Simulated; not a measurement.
# CaSe: LDA, GGA and meta-GGA on one cell

Aim: hold the geometry of CaSe and change the functional (LDA, PBEsol, r²SCAN), with LAPW and PAW, to see how pressure and electronic structure move. Some runs scale the volume too.

Method: DFT, scalar-relativistic, functionals as named in each step.

1 further run of the same task is left out (set aside as unsound or not needed).

**Measured values to compare with.**

From a printed reference work, monograph, original work of 1988, for a bulk crystal of CaSe at 2 K: band gap 3.85 eV (indirect).

The results are compared with them further down.

### Step 1. The system as given

The structure is cubic, space group Fm-3m (No. 225). The conventional cell has a = 5.958 Å, b = 5.958 Å, c = 5.958 Å, α = 90.00°, β = 90.00°, γ = 90.00°. Ca (site symmetry m-3m) is surrounded by 6 Se at 2.98 Å. Se (site symmetry m-3m) is surrounded by 6 Ca at 2.98 Å.

Structure file:

```cif
data_structure
_symmetry_space_group_name_H-M 'Fm-3m'
_symmetry_Int_Tables_number 225
_cell_length_a 5.9579
_cell_length_b 5.9579
_cell_length_c 5.9579
_cell_angle_alpha 90.000
_cell_angle_beta 90.000
_cell_angle_gamma 90.000
_cell_volume 211.49
loop_
_atom_site_label
_atom_site_type_symbol
_atom_site_symmetry_multiplicity
_atom_site_Wyckoff_symbol
_atom_site_fract_x
_atom_site_fract_y
_atom_site_fract_z
_atom_site_occupancy
Ca1 Ca 4 a 0.00000 0.00000 0.00000 1
Se1 Se 4 b 0.50000 0.00000 0.00000 1
```

The file gives the conventional cell by its symmetry; the runs use the cell typed in the input.

Atoms are numbered in the order of the input: Ca1, Se2.

### Step 2. LDA, LAPW

input.yaml reads:

```yaml
crystal:
  lattice:
    - [0.0, 2.9789653787, 2.9789653787]
    - [2.9789653787, 0.0, 2.9789653787]
    - [2.9789653787, 2.9789653787, 0.0]
  atoms:
    - { symbol: Ca, position: [0.0, 0.0, 0.0] }
    - { symbol: Se, position: [0.5, 0.5, 0.5] }
kpoints:
  mp_grid: { grid: [12, 12, 12] }
  band_path:
    path:
      - [0.0, 0.0, 0.0]
      - [0.5, 0.0, 0.5]
      - [0.625, 0.25, 0.625]
      - [0.375, 0.375, 0.75]
      - [0.0, 0.0, 0.0]
      - [0.5, 0.5, 0.5]
      - [0.5, 0.25, 0.75]
      - [0.5, 0.0, 0.5]
    npoints: 5
scf:
  occupations: { method: fermi_dirac, width: 0.03 }
hamiltonian:
  xc: lda
  pseudopotentials: { kind: all_electron, lapw: { basis_error: 0.001 } }
output:
  forces: true
  stress: true
  eigenvalues: true
```

Standard output, cut to the lines that bear on the results:

```text
LAPW: plane waves up to 6.618 Å⁻¹, error target 1.0e-3 eV per atom; small_component_spin mean_spin; Ca in spheres of 1.481 Å, 10 of its electrons in bands, Dirac shells []; Se in spheres of 1.498 Å, 24 of its electrons in bands, Dirac shells []
[...]
Pseudopotentials: kind: all_electron
Pseudopotential: Ca, LAPW, valence charge 10, Koelling and Harmon's equation, gaussian nucleus
Pseudopotential: Se, LAPW, valence charge 24, Koelling and Harmon's equation, gaussian nucleus
Functional definition: SPW92
[...]
Crystal: 2 atoms, lattice volume = 52.872 Å³
Basis set: ecut = 166.86151121347308 eV, 259 PW (Γ), exchange–correlation at level 2
Bands: 21, of which v1, the nominal top of the filled ones, is band 17 counted from 1 (16 counted from 0)
Symmetry: 48 space group operations
Space group: Fm-3m (ITA 225), of the structure as read, at distance tolerance 3.8e-5 Å
k-points: 72 of 1728
[...]
SCF iter   1: F=—  HF=-84514.601700 eV  |F-HF|=—  |Δ(HF+E_count)|=         —  Δρ=2.16e-2  dr2=5.02e-1  ethr=1.48e-3  ⟨swp⟩=2.1  Hψ=9922  notcnv=0
[...]
SCF iter   7: F=-84514.441183 eV  HF=-84514.441183 eV  |F-HF|=5.09e-10  |Δ(HF+E_count)|=   6.25e-8  Δρ=1.30e-6  dr2=4.68e-10  ethr=2.82e-10  ⟨swp⟩=2.9  Hψ=4793  notcnv=0
[...]
NSCF: frozen V_eff on 36 k-points
SCF converged after 7 iterations
Free energy (F): -84514.441183 eV
[...]
E sigma→0 (E₀):  -84514.441183 eV
Fermi energy:    8.032925 eV
[...]
--- Forces (eV/Å), atoms counted from 1 ---
  atom   1  Ca    -0.00000000     0.00000000     0.00000000
  atom   2  Se     0.00000000     0.00000000     0.00000000
[...]
--- Stress (GPa, compression-positive) ---
       -4.087229       0.000000      -0.000000
        0.000000      -4.087229      -0.000000
       -0.000000      -0.000000      -4.087229
  P = ⅓ Tr σ = -4.0872 GPa (-40.872 kbar)
--- Band table (eV; the first three rows and the last of 72) ---
  k-point 0: bands = ["-198.1561", "-138.1928", "-138.1928", "-138.1928", "-38.9566", "-38.9566", "-38.9512", "-38.9512", "-38.9512", "-32.3621", "-13.5897", "-13.5897", "-13.5897", "-4.7283", "7.0675", "7.0675", "7.0675", "10.0397", "10.6310", "10.6310", "10.6310"]
[...]
```

Run time: 13 s. Hardware: 1 thread, shared host.

Read from it: pressure -4.09 GPa; gap 1.93 eV, indirect from Γ to X.

### Step 3. LDA, PAW

input.yaml: that of step 2 with these lines changed.

```diff
@@ -25,3 +25,3 @@
   xc: lda
-  pseudopotentials: { kind: all_electron, lapw: { basis_error: 0.001 } }
+  pseudopotentials: { kind: paw }
 output:
@@ -30 +30,2 @@
   eigenvalues: true
+  efg: { contact_densities: true }
```

Standard output, cut to the lines that bear on the results:

```text
[...]
Pseudopotentials: kind: paw
Pseudopotential: Ca, paw, valence charge 10, recommended cutoff 420 eV (normal)
Pseudopotential: Se, paw, valence charge 16, recommended cutoff 420 eV (normal)
[... 1 set-up line as earlier in the session ...]
[...]
Crystal: 2 atoms, lattice volume = 52.872 Å³
Basis set: ecut = 420 eV, 1037 PW (Γ)
Bands: 17, of which v1, the nominal top of the filled ones, is band 13 counted from 1 (12 counted from 0)
[... 2 set-up lines as earlier in the session ...]
k-points: 72 of 1728
[...]
SCF iter   1: F=—  HF=-7160.034212 eV  |F-HF|=—  |Δ(HF+E_count)|=         —  Δρ=4.68e-3  dr2=6.40e-3  ethr=1.77e-3  ⟨swp⟩=7.0  Hψ=7239  notcnv=0
[...]
SCF iter   6: F=-7160.032635 eV  HF=-7160.032635 eV  |F-HF|=9.39e-9  |Δ(HF+E_count)|=   5.96e-8  Δρ=4.94e-6  dr2=9.98e-9  ethr=3.85e-10  ⟨swp⟩=5.0  Hψ=5592  notcnv=0
[...]
  atom   1  Ca    -0.00000000     0.00000000    -0.00000000
  atom   2  Se    -0.00000000     0.00000000     0.00000000
[...]
--- Stress (GPa, compression-positive) ---
       -4.089928       0.000000       0.000000
        0.000000      -4.089928       0.000000
        0.000000      -0.000000      -4.089928
  P = ⅓ Tr σ = -4.0899 GPa (-40.899 kbar)
--- PAW observables at the nuclei: V_zz in 10²¹ V/m², potentials from the cell's mean, atoms counted from 1 ---
  atom   1  Ca V_zz =    -0.000000   η = 0.0000   by run symmetry: forbidden
            electrostatic potential = -2213.693086 V   contact ρ = 40968.079390 e/Å³
  atom   2  Se V_zz =    +0.000000   η = 0.0000   by run symmetry: forbidden
            electrostatic potential = -4709.700670 V   contact ρ = 261614.846462 e/Å³
--- Band table (eV; the first three rows and the last of 72) ---
  k-point 0: bands = ["-39.5042", "-39.5042", "-39.4990", "-39.4990", "-39.4990", "-32.8747", "-14.1056", "-14.1056", "-14.1056", "-5.2322", "6.5626", "6.5626", "6.5626", "9.5342", "10.1259", "10.1259", "10.1259"]
[...]
```

Wall time 5.5 s (1 thread, shared host).

Result: pressure -4.09 GPa; gap 1.93 eV, indirect from Γ to X.

### Step 4. LDA, LAPW, volume × 1.04

input.yaml reads:

```yaml
crystal:
  lattice:
    - [0.0, 3.0181667871, 3.0181667871]
    - [3.0181667871, 0.0, 3.0181667871]
    - [3.0181667871, 3.0181667871, 0.0]
  atoms:
    - { symbol: Ca, position: [0.0, 0.0, 0.0] }
    - { symbol: Se, position: [0.5, 0.5, 0.5] }
kpoints:
  mp_grid: { grid: [12, 12, 12] }
scf:
  occupations: { method: fermi_dirac, width: 0.03 }
hamiltonian:
  xc: lda
  pseudopotentials: { kind: all_electron, lapw: { basis_error: 0.001 } }
output:
  forces: true
  stress: true
  eigenvalues: true
```

Standard output, cut to the lines that bear on the results:

```text
LAPW: plane waves up to 6.506 Å⁻¹, error target 1.0e-3 eV per atom; small_component_spin mean_spin; Ca in spheres of 1.503 Å, 10 of its electrons in bands, Dirac shells []; Se in spheres of 1.515 Å, 24 of its electrons in bands, Dirac shells []
[...]
[... 4 set-up lines as earlier in the session ...]
[...]
Crystal: 2 atoms, lattice volume = 54.987 Å³
Basis set: ecut = 161.2735513329992 eV, 259 PW (Γ), exchange–correlation at level 2
Bands: 21, of which v1, the nominal top of the filled ones, is band 17 counted from 1 (16 counted from 0)
[... 2 set-up lines as earlier in the session ...]
k-points: 72 of 1728
[...]
SCF iter   1: F=—  HF=-84514.549342 eV  |F-HF|=—  |Δ(HF+E_count)|=         —  Δρ=2.15e-2  dr2=5.35e-1  ethr=1.57e-3  ⟨swp⟩=2.1  Hψ=9883  notcnv=0
[...]
SCF iter   7: F=-84514.377510 eV  HF=-84514.377510 eV  |F-HF|=2.76e-10  |Δ(HF+E_count)|=   7.08e-8  Δρ=1.13e-6  dr2=3.73e-10  ethr=2.62e-10  ⟨swp⟩=3.0  Hψ=4804  notcnv=0
[...]
SCF converged after 7 iterations
Free energy (F): -84514.377510 eV
[...]
E sigma→0 (E₀):  -84514.377510 eV
Fermi energy:    7.624005 eV
[...]
--- Forces (eV/Å), atoms counted from 1 ---
  atom   1  Ca    -0.00000000     0.00000000    -0.00000000
  atom   2  Se     0.00000000    -0.00000000     0.00000000
[...]
--- Stress (GPa, compression-positive) ---
       -5.500748      -0.000000      -0.000000
       -0.000000      -5.500748      -0.000000
       -0.000000      -0.000000      -5.500748
  P = ⅓ Tr σ = -5.5007 GPa (-55.007 kbar)
--- Band table (eV; the first three rows and the last of 72) ---
[... band rows left out ...]
[...]
```

It took 9.8 s on 1 thread, shared host.

In short: pressure -5.50 GPa; gap on the k mesh 2.01 eV.

### Step 5. LDA, PAW, volume × 1.04

input.yaml: that of step 4 with these lines changed.

```diff
@@ -14,3 +14,3 @@
   xc: lda
-  pseudopotentials: { kind: all_electron, lapw: { basis_error: 0.001 } }
+  pseudopotentials: { kind: paw }
 output:
@@ -19 +19,2 @@
   eigenvalues: true
+  efg: { contact_densities: true }
```

Standard output, cut to the lines that bear on the results:

```text
[...]
[... 4 set-up lines as earlier in the session ...]
[...]
Crystal: 2 atoms, lattice volume = 54.987 Å³
Basis set: ecut = 420 eV, 1067 PW (Γ)
Bands: 17, of which v1, the nominal top of the filled ones, is band 13 counted from 1 (12 counted from 0)
[... 2 set-up lines as earlier in the session ...]
k-points: 72 of 1728
[...]
SCF iter   1: F=—  HF=-7159.970658 eV  |F-HF|=—  |Δ(HF+E_count)|=         —  Δρ=4.59e-3  dr2=6.70e-3  ethr=1.77e-3  ⟨swp⟩=7.0  Hψ=7264  notcnv=0
[...]
SCF iter   6: F=-7159.968974 eV  HF=-7159.968974 eV  |F-HF|=1.86e-8  |Δ(HF+E_count)|=   4.86e-8  Δρ=4.45e-6  dr2=1.30e-8  ethr=3.85e-10  ⟨swp⟩=5.0  Hψ=5524  notcnv=0
[...]
  atom   1  Ca    -0.00000000     0.00000000     0.00000000
  atom   2  Se     0.00000000    -0.00000000    -0.00000000
[...]
--- Stress (GPa, compression-positive) ---
       -5.503044      -0.000000      -0.000000
       -0.000000      -5.503044      -0.000000
        0.000000      -0.000000      -5.503044
  P = ⅓ Tr σ = -5.5030 GPa (-55.030 kbar)
--- PAW observables at the nuclei: V_zz in 10²¹ V/m², potentials from the cell's mean, atoms counted from 1 ---
  atom   1  Ca V_zz =    +0.000000   η = 0.0000   by run symmetry: forbidden
            electrostatic potential = -2213.088496 V   contact ρ = 40968.007237 e/Å³
  atom   2  Se V_zz =    -0.000000   η = 0.0000   by run symmetry: forbidden
            electrostatic potential = -4709.263369 V   contact ρ = 261615.494572 e/Å³
--- Band table (eV; the first three rows and the last of 72) ---
  k-point 0: bands = ["-39.9050", "-39.9050", "-39.9004", "-39.9004", "-39.9004", "-33.4281", "-14.6514", "-14.6514", "-14.6514", "-5.5378", "6.1309", "6.1309", "6.1309", "8.9029", "9.6991", "9.6991", "9.6991"]
[...]
```

It took 4.4 s on 1 thread, shared host.

This run gives: pressure -5.50 GPa; gap on the k mesh 2.01 eV.

### Step 6. PBEsol, LAPW

input.yaml reads:

```yaml
crystal:
  lattice:
    - [0.0, 2.9789653787, 2.9789653787]
    - [2.9789653787, 0.0, 2.9789653787]
    - [2.9789653787, 2.9789653787, 0.0]
  atoms:
    - { symbol: Ca, position: [0.0, 0.0, 0.0] }
    - { symbol: Se, position: [0.5, 0.5, 0.5] }
kpoints:
  mp_grid: { grid: [12, 12, 12] }
  band_path:
    path:
      - [0.0, 0.0, 0.0]
      - [0.5, 0.0, 0.5]
      - [0.625, 0.25, 0.625]
      - [0.375, 0.375, 0.75]
      - [0.0, 0.0, 0.0]
      - [0.5, 0.5, 0.5]
      - [0.5, 0.25, 0.75]
      - [0.5, 0.0, 0.5]
    npoints: 5
scf:
  occupations: { method: fermi_dirac, width: 0.03 }
hamiltonian:
  xc: pbesol
  pseudopotentials: { kind: all_electron, lapw: { basis_error: 0.001 } }
output:
  forces: true
  stress: true
  eigenvalues: true
```

Standard output, cut to the lines that bear on the results:

```text
LAPW: plane waves up to 6.622 Å⁻¹, error target 1.0e-3 eV per atom; small_component_spin mean_spin; Ca in spheres of 1.482 Å, 10 of its electrons in bands, Dirac shells []; Se in spheres of 1.497 Å, 24 of its electrons in bands, Dirac shells []
[...]
[... 3 set-up lines as earlier in the session ...]
Functional definition: PBEsol
[...]
Crystal: 2 atoms, lattice volume = 52.872 Å³
Basis set: ecut = 167.08182753797226 eV, 259 PW (Γ), exchange–correlation at level 2
Bands: 21, of which v1, the nominal top of the filled ones, is band 17 counted from 1 (16 counted from 0)
[... 2 set-up lines as earlier in the session ...]
k-points: 72 of 1728
[...]
SCF iter   7: F=-84576.248427 eV  HF=-84576.248427 eV  |F-HF|=2.62e-9  |Δ(HF+E_count)|=   3.26e-7  Δρ=1.66e-6  dr2=6.56e-10  ethr=2.49e-10  ⟨swp⟩=3.0  Hψ=4927  notcnv=0
[...]
the search or the solves at the SCF's close seem to have found levels that the self-consistency loop had missed (the run counts 1). By its estimate they hold under 1e-12 electrons; where the run keeps them, the occupations were computed again with them
NSCF: frozen V_eff on 36 k-points
SCF converged after 7 iterations
Free energy (F): -84576.248427 eV
[...]
E sigma→0 (E₀):  -84576.248427 eV
Fermi energy:    8.222723 eV
[...]
--- Forces (eV/Å), atoms counted from 1 ---
  atom   1  Ca     0.00000000     0.00000000    -0.00000000
  atom   2  Se     0.00000000    -0.00000000    -0.00000000
[...]
--- Stress (GPa, compression-positive) ---
       -2.153747       0.000000      -0.000000
        0.000000      -2.153747       0.000000
       -0.000000       0.000000      -2.153747
  P = ⅓ Tr σ = -2.1537 GPa (-21.537 kbar)
--- Band table (eV; the first three rows and the last of 72) ---
[... band rows left out ...]
[...]
```

Run time: 12 s. Hardware: 1 thread, shared host.

This run gives: pressure -2.15 GPa; gap 1.99 eV, indirect from Γ to X.

### Step 7. PBEsol, PAW

input.yaml: that of step 6 with these lines changed.

```diff
@@ -25,3 +25,3 @@
   xc: pbesol
-  pseudopotentials: { kind: all_electron, lapw: { basis_error: 0.001 } }
+  pseudopotentials: { kind: paw }
 output:
@@ -30 +30,2 @@
   eigenvalues: true
+  efg: { contact_densities: true }
```

Standard output, cut to the lines that bear on the results:

```text
[...]
[... 4 set-up lines as earlier in the session ...]
[...]
Crystal: 2 atoms, lattice volume = 52.872 Å³
Basis set: ecut = 420 eV, 1037 PW (Γ), exchange–correlation on 60×60×60 points (8 copies of the dense FFT grid, shifted against one another)
Bands: 17, of which v1, the nominal top of the filled ones, is band 13 counted from 1 (12 counted from 0)
[... 2 set-up lines as earlier in the session ...]
k-points: 72 of 1728
[...]
SCF iter   1: F=—  HF=-7222.025684 eV  |F-HF|=—  |Δ(HF+E_count)|=         —  Δρ=2.80e-3  dr2=5.77e-3  ethr=1.77e-3  ⟨swp⟩=7.0  Hψ=7236  notcnv=0
[...]
  atom   1  Ca    -0.00000000     0.00000000    -0.00000000
  atom   2  Se     0.00000000     0.00000000    -0.00000000
[...]
--- Stress (GPa, compression-positive) ---
       -2.153572      -0.000000      -0.000000
        0.000000      -2.153572       0.000000
       -0.000000       0.000000      -2.153572
  P = ⅓ Tr σ = -2.1536 GPa (-21.536 kbar)
--- PAW observables at the nuclei: V_zz in 10²¹ V/m², potentials from the cell's mean, atoms counted from 1 ---
  atom   1  Ca V_zz =    -0.000000   η = 0.0000   by run symmetry: forbidden
            electrostatic potential = -2213.610650 V   contact ρ = 41138.287215 e/Å³
  atom   2  Se V_zz =    -0.000000   η = 0.0000   by run symmetry: forbidden
            electrostatic potential = -4709.629522 V   contact ρ = 262385.937969 e/Å³
--- Band table (eV; the first three rows and the last of 72) ---
  k-point 0: bands = ["-39.1940", "-39.1940", "-39.1888", "-39.1888", "-39.1888", "-32.8936", "-13.9642", "-13.9642", "-13.9642", "-5.0275", "6.7235", "6.7235", "6.7235", "9.7949", "10.3893", "10.3893", "10.3893"]
[...]
```

Run time: 5.8 s. Hardware: 1 thread, shared host.

In short: pressure -2.15 GPa; gap 1.99 eV, indirect from Γ to X.

### Step 8. PBEsol, LAPW, volume × 0.96

input.yaml reads:

```yaml
crystal:
  lattice:
    - [0.0, 2.9387041544, 2.9387041544]
    - [2.9387041544, 0.0, 2.9387041544]
    - [2.9387041544, 2.9387041544, 0.0]
  atoms:
    - { symbol: Ca, position: [0.0, 0.0, 0.0] }
    - { symbol: Se, position: [0.5, 0.5, 0.5] }
kpoints:
  mp_grid: { grid: [12, 12, 12] }
scf:
  occupations: { method: fermi_dirac, width: 0.03 }
hamiltonian:
  xc: pbesol
  pseudopotentials: { kind: all_electron, lapw: { basis_error: 0.001 } }
output:
  forces: true
  stress: true
  eigenvalues: true
```

Standard output, cut to the lines that bear on the results:

```text
LAPW: plane waves up to 6.743 Å⁻¹, error target 1.0e-3 eV per atom; small_component_spin mean_spin; Ca in spheres of 1.460 Å, 10 of its electrons in bands, Dirac shells []; Se in spheres of 1.479 Å, 24 of its electrons in bands, Dirac shells []
[...]
[... 4 set-up lines as earlier in the session ...]
[...]
Crystal: 2 atoms, lattice volume = 50.757 Å³
Basis set: ecut = 173.22710060726956 eV, 259 PW (Γ), exchange–correlation at level 2
Bands: 21, of which v1, the nominal top of the filled ones, is band 17 counted from 1 (16 counted from 0)
[... 1 set-up line as earlier in the session ...]
Space group: Fm-3m (ITA 225), of the structure as read, at distance tolerance 3.7e-5 Å
k-points: 72 of 1728
[...]
SCF iter   1: F=—  HF=-84576.367257 eV  |F-HF|=—  |Δ(HF+E_count)|=         —  Δρ=2.06e-2  dr2=4.20e-1  ethr=1.24e-3  ⟨swp⟩=2.1  Hψ=9929  notcnv=0
[...]
the basis was enlarged: its passes take 68.8 KiB over the memory plan, 1 of 1 planned eigensolver slots
[...]
SCF iter   7: F=-84576.264710 eV  HF=-84576.264710 eV  |F-HF|=2.37e-9  |Δ(HF+E_count)|=   2.92e-7  Δρ=1.55e-6  dr2=5.09e-10  ethr=2.57e-10  ⟨swp⟩=3.0  Hψ=4908  notcnv=0
[...]
SCF converged after 7 iterations
Free energy (F): -84576.264710 eV
[...]
E sigma→0 (E₀):  -84576.264710 eV
Fermi energy:    8.662953 eV
[...]
--- Forces (eV/Å), atoms counted from 1 ---
  atom   1  Ca     0.00000000     0.00000000    -0.00000000
  atom   2  Se     0.00000000    -0.00000000     0.00000000
[...]
--- Stress (GPa, compression-positive) ---
       -0.238985      -0.000000       0.000000
       -0.000000      -0.238985      -0.000000
        0.000000      -0.000000      -0.238985
  P = ⅓ Tr σ = -0.2390 GPa (-2.390 kbar)
--- Band table (eV; the first three rows and the last of 72) ---
[... band rows left out ...]
[...]
```

It took 10 s on 1 thread, shared host.

In short: pressure -0.24 GPa; gap on the k mesh 1.89 eV.

### Step 9. PBEsol, PAW, volume × 0.96

input.yaml: that of step 8 with these lines changed.

```diff
@@ -14,3 +14,3 @@
   xc: pbesol
-  pseudopotentials: { kind: all_electron, lapw: { basis_error: 0.001 } }
+  pseudopotentials: { kind: paw }
 output:
@@ -19 +19,2 @@
   eigenvalues: true
+  efg: { contact_densities: true }
```

Standard output, cut to the lines that bear on the results:

```text
[...]
[... 4 set-up lines as earlier in the session ...]
[...]
Crystal: 2 atoms, lattice volume = 50.757 Å³
Basis set: ecut = 420 eV, 965 PW (Γ), exchange–correlation on 60×60×60 points (8 copies of the dense FFT grid, shifted against one another)
Bands: 17, of which v1, the nominal top of the filled ones, is band 13 counted from 1 (12 counted from 0)
[... 2 set-up lines as earlier in the session ...]
k-points: 72 of 1728
[...]
SCF iter   1: F=—  HF=-7222.041837 eV  |F-HF|=—  |Δ(HF+E_count)|=         —  Δρ=2.81e-3  dr2=5.25e-3  ethr=1.77e-3  ⟨swp⟩=7.1  Hψ=7160  notcnv=0
[...]
  atom   1  Ca    -0.00000000    -0.00000000    -0.00000000
  atom   2  Se     0.00000000    -0.00000000     0.00000000
[...]
--- Stress (GPa, compression-positive) ---
       -0.238851       0.000000      -0.000000
        0.000000      -0.238851       0.000000
       -0.000000       0.000000      -0.238851
  P = ⅓ Tr σ = -0.2389 GPa (-2.389 kbar)
--- PAW observables at the nuclei: V_zz in 10²¹ V/m², potentials from the cell's mean, atoms counted from 1 ---
  atom   1  Ca V_zz =    +0.000000   η = 0.0000   by run symmetry: forbidden
            electrostatic potential = -2214.264028 V   contact ρ = 41138.385592 e/Å³
  atom   2  Se V_zz =    -0.000000   η = 0.0000   by run symmetry: forbidden
            electrostatic potential = -4710.097462 V   contact ρ = 262385.372318 e/Å³
--- Band table (eV; the first three rows and the last of 72) ---
  k-point 0: bands = ["-38.7620", "-38.7620", "-38.7562", "-38.7562", "-38.7562", "-32.3000", "-13.3790", "-13.3790", "-13.3790", "-4.6992", "7.1934", "7.1934", "7.1934", "10.4821", "10.8424", "10.8424", "10.8424"]
[...]
```

Wall time 4.5 s (1 thread, shared host).

This run gives: pressure -0.24 GPa; gap on the k mesh 1.89 eV.

(Part 1 of 2 ends here.)
